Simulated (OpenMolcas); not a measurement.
# PF3 (phosphorus trifluoride), step by step

Aim: the energy (HF/STO-3G), then a single-point energy (FCI/STO-3G) of PF3 (phosphorus trifluoride). 

Program for the calculation: OpenMolcas 26.06.

3 further runs of the same task are left out: 3 that didn't finish.

**Experimental background.**

These values describe the free PF₃ molecule in the gas phase, a pyramidal symmetric top, and all come from reference works. The rotational constant for the axes perpendicular to the symmetry axis (A = B) is 7819.9 MHz, compiled from rotational spectroscopy [5]. Another compilation gives 0.260847 cm⁻¹ [4], which on conversion agrees to about 0.1 MHz.

All four fundamentals appear in two compilations each. The symmetric stretch ν₁ (A₁) is put at 893.2 cm⁻¹ [2] and 892 cm⁻¹ [3], and the symmetric bend ν₂ (A₁) at 486.5 cm⁻¹ [2] and 487 cm⁻¹ [3]. The degenerate stretch ν₃ (E) is put at 858.4 cm⁻¹ [2] and 860 cm⁻¹ [1], and the degenerate bend ν₄ (E) at 345.6 cm⁻¹ [2] and 344 cm⁻¹ [1]. Within each pair the difference is below 2 cm⁻¹. Because these are observed fundamentals, harmonic wavenumbers calculated for the static molecule should lie higher, by roughly 10 cm⁻¹ for the stretches.

The dipole moment is given as 1.03 D [9] and 1.0 D [7]. For the geometry, one work gives a P–F length of 157 pm and an F–P–F angle of 97.7° [6]. Another gives a length of 1.56 Å, from gas electron diffraction or microwave work [8].

The first ionisation energy is 12.30 eV [13]. This matches the vertical energy usually reported for PF₃; the adiabatic energy is lower. The electron affinity is given as −1 eV [13], the negative sign meaning that the anion lies above the neutral molecule and a free electron.

The enthalpy of formation is less settled. The standard value for the gas is given as −958.4 kJ/mol [10], whereas other compilations have about −919 kJ/mol. A value of −944.8 kJ/mol, derived from the reaction of CaF₂ with PCl₃ [12], is 13.6 kJ/mol less negative than the first. An older value for the ideal gas, formed from the elements at 0 K, is −224.0 ± 0.9 kcal/mol [11]. Any comparison must use the same reference form of phosphorus, since red phosphorus lies below white by roughly 18 kJ/mol per mole of atoms.

Three geometric values are doubtful. A P–F length of 1.54 Å [7] is an old value and is short against the usual 1.57 Å. The accompanying F–P–F angle of 104° [7] is also old and is clearly too wide, the usual angle being about 97.8°. An angle of 96.9°, from gas electron diffraction or microwave work [8], is much closer but still slightly low, and later gas-phase work favours the larger angle.

Sources

[1] a printed reference work, on vibrational frequencies and rotational constants of small molecules
[2] a printed reference work, on vibrational frequencies of pyramidal inorganic molecules and ions
[3] a printed reference work, on rotational constants, vibrational frequencies and rotation barriers of molecules
[4] a printed reference work, on rotational constants and geometries of four-atomic molecules
[5] a printed reference work, on rotational energy levels of symmetric rotor molecules
[6] a printed reference work, on bonding and geometry of period 3 fluorides
[7] a printed reference work, on dipole moments and bond data of small molecules
[8] a printed reference work, on shapes of AB3 molecules and bond angles
[9] a printed reference work, on dielectric and dipole properties of inorganic substances
[10] a printed reference work, on standard thermodynamic properties of inorganic substances
[11] a printed reference work, on enthalpies of formation of small gas molecules
[12] a printed reference work, on thermochemistry and electrode potentials of phosphorus compounds
[13] a printed reference work, on absolute electronegativity and hardness of atoms and ligands

This is context; the session makes no direct comparison.

### Step 1. The structure to begin with

The species is PF3 (4 atoms), meant as a singlet with charge 0. As SMILES, `FP(F)F`. The P2–F3 distance was set to 3.929 Å, away from the relaxed value. At this shape a bond of the SMILES string is far longer than usual.

Bond lengths: F1–P2 1.572 Å, P2–F4 1.572 Å. Angles: F1–P2–F4 97.6°.

### Step 2. A single-point energy at HF/STO-3G (run 1)

Contents of struct.xyz:

```xyz
4

F      1.981004     0.853455     2.268304
P      0.849104     1.831255     1.786104
F     -1.061900    -0.696500    -0.536900
F      1.671604     2.561855     0.663804
```

Contents of step1.input:

```
&gateway
baslib=$CurrDir
coord=struct.xyz
basis=STO-3G
group=NoSym
&seward
&scf
prorbitals=1 1
```

The basis set STO-3G is read from a file made from the Basis Set Exchange's data (not shown).

Started as:

```bash
$ export MOLCAS_MEM=1860
$ pymolcas step1.input > step1.log
```

Standard output:

```text
--- Start Module: gateway ---
[...]
--- Stop Module: gateway /rc=_RC_ALL_IS_WELL_ ---
--- Start Module: seward ---
[...]
      Basis functions           24
--- Stop Module: seward /rc=_RC_ALL_IS_WELL_ ---
--- Start Module: scf ---
[...]
       Convergence after  44 Iterations
[...]
::    Total SCF energy                               -630.6658276188
[...]
      Total spin, S                                     0.0000000000
[...]
      Total electronic charge=   42.000000
      Total            charge=   -0.000000
[...]
      Dipole Moment (debye):
      Origin of the operator (angstrom)=    0.8585    1.2320    1.1462
                   X=  1.5004E+00               Y=  2.8341E+00               Z=  2.7284E+00           Total=  4.2104E+00
      Quadrupole Moment (debye*angstrom):
[...]
--- Stop Module: scf /rc=_RC_ALL_IS_WELL_ ---
[...]
```

Wall time 2.1 s (1 thread of Arm Neoverse V1, shared host); peak memory 0.37 GiB.

### Step 3. A single-point energy at FCI/STO-3G (run 2)

struct.xyz is that of step 2.

Contents of step2.inp:

```
>>> EXPORT MOLCAS_PRINT=2

&GATEWAY
  BasLib = $CurrDir
  Coord = struct.xyz
  Basis = STO-3G
  Group = NoSym

&SEWARD

&RASSCF
  FileOrb = $CurrDir/step1.ScfOrb
  Spin = 1
  Nactel = 26 0 0
  Inactive = 8
  Ras2 = 16
  CIRoot = 3 3 1
  OrbListing = Nothing
  OrbAppear = Compact
  CIOnly
```

The basis set STO-3G is read from a file made from the Basis Set Exchange's data (not shown).

Started as:

```bash
$ export MOLCAS_MEM=1860
$ pymolcas step2.inp > step2.log
```

Standard output:

```text
--- Start Module: gateway ---
[...]
--- Stop Module: gateway /rc=_RC_ALL_IS_WELL_ ---
--- Start Module: seward ---
[...]
      Basis functions           24
--- Stop Module: seward /rc=_RC_ALL_IS_WELL_ ---
--- Start Module: rasscf ---
[...]
      Number of active orbitals                 16
[...]
      Spin quantum number                      0.0
[...]
      Active orbitals                           16
[...]
      Number of CSFs                         95200
[...]
      Number of root(s) required                 3
[...]
      printout of CI-coefficients larger than  0.05 for root  1
      energy=    -631.022238
      conf/sym  1111111111111111     Coeff  Weight
             1  2222222222222000   0.22222 0.04938
             2  222222222222ud00  -0.07450 0.00555
             3  22222222222u2d00   0.71943 0.51758
             7  2222222222220200  -0.21952 0.04819
             8  22222222222ud200   0.56431 0.31845
           133  22222222202u2d20  -0.05659 0.00320
[...]
      Natural orbitals and occupation numbers for root  1
      sym 1:   1.999673   1.999636   1.999997   1.991865   1.963863   1.996231   1.989950   1.988260   1.994161   1.960737
               2.000000   0.999063   2.000000   1.021782   0.048902   0.045878
      Natural orbitals and occupation numbers for root  2
      sym 1:   1.999674   1.999637   1.999998   1.991866   1.963882   1.996232   1.989959   1.988272   1.994163   1.960735
               1.000002   2.000000   2.000000   1.020821   0.048897   0.045863
      Natural orbitals and occupation numbers for root  3
      sym 1:   1.999673   1.999636   1.999995   1.991866   1.963837   1.996227   1.989928   1.988225   1.994156   1.960691
               2.000000   2.000000   1.027319   0.993588   0.048942   0.045918
[...]
::    RASSCF root number  1 Total energy:   -631.02223816
::    RASSCF root number  2 Total energy:   -631.02221461
::    RASSCF root number  3 Total energy:   -631.02206896
[...]
      Total electronic charge=   42.000000
      Total            charge=   -0.000000
[...]
      Dipole Moment (debye):
      Origin of the operator (angstrom)=    0.8585    1.2320    1.1462
                   X= -4.8574E-01               Y=  6.4360E-02               Z=  1.6223E-01           Total=  5.1615E-01
      Quadrupole Moment (debye*angstrom):
[...]
--- Stop Module: rasscf /rc=_RC_ALL_IS_WELL_ ---
[...]
```

Run time: 5.5 min. Hardware: 1 thread of Arm Neoverse V1, shared host; peak memory 0.37 GiB.

The roots found:

```
excited state  energy (eV)
            1        0.001
            2        0.005
```

### Step 4. Results

| quantity | value |
| --- | --- |
| run 1, HF/STO-3G: total energy | -630.66583 Eh |
| run 1, HF/STO-3G: dipole moment | 4.21 D |
| run 1, HF/STO-3G: HOMO energy | -2.75 eV |
| run 1, HF/STO-3G: LUMO energy | 1.10 eV |
| run 1, HF/STO-3G: HOMO–LUMO gap | 3.85 eV |
| run 2, FCI/STO-3G: total energy | -631.02224 Eh |
| run 2, FCI/STO-3G: dipole moment (CI density) | 0.52 D |
| run 2, FCI/STO-3G: lowest excitation energy within this active space | 0.00 eV |

One bond (run 1, HF/STO-3G) is far stretched, which a spin-restricted single reference describes badly; a broken-symmetry solution may lie lower. Excitation energies in a minimal basis are rough.
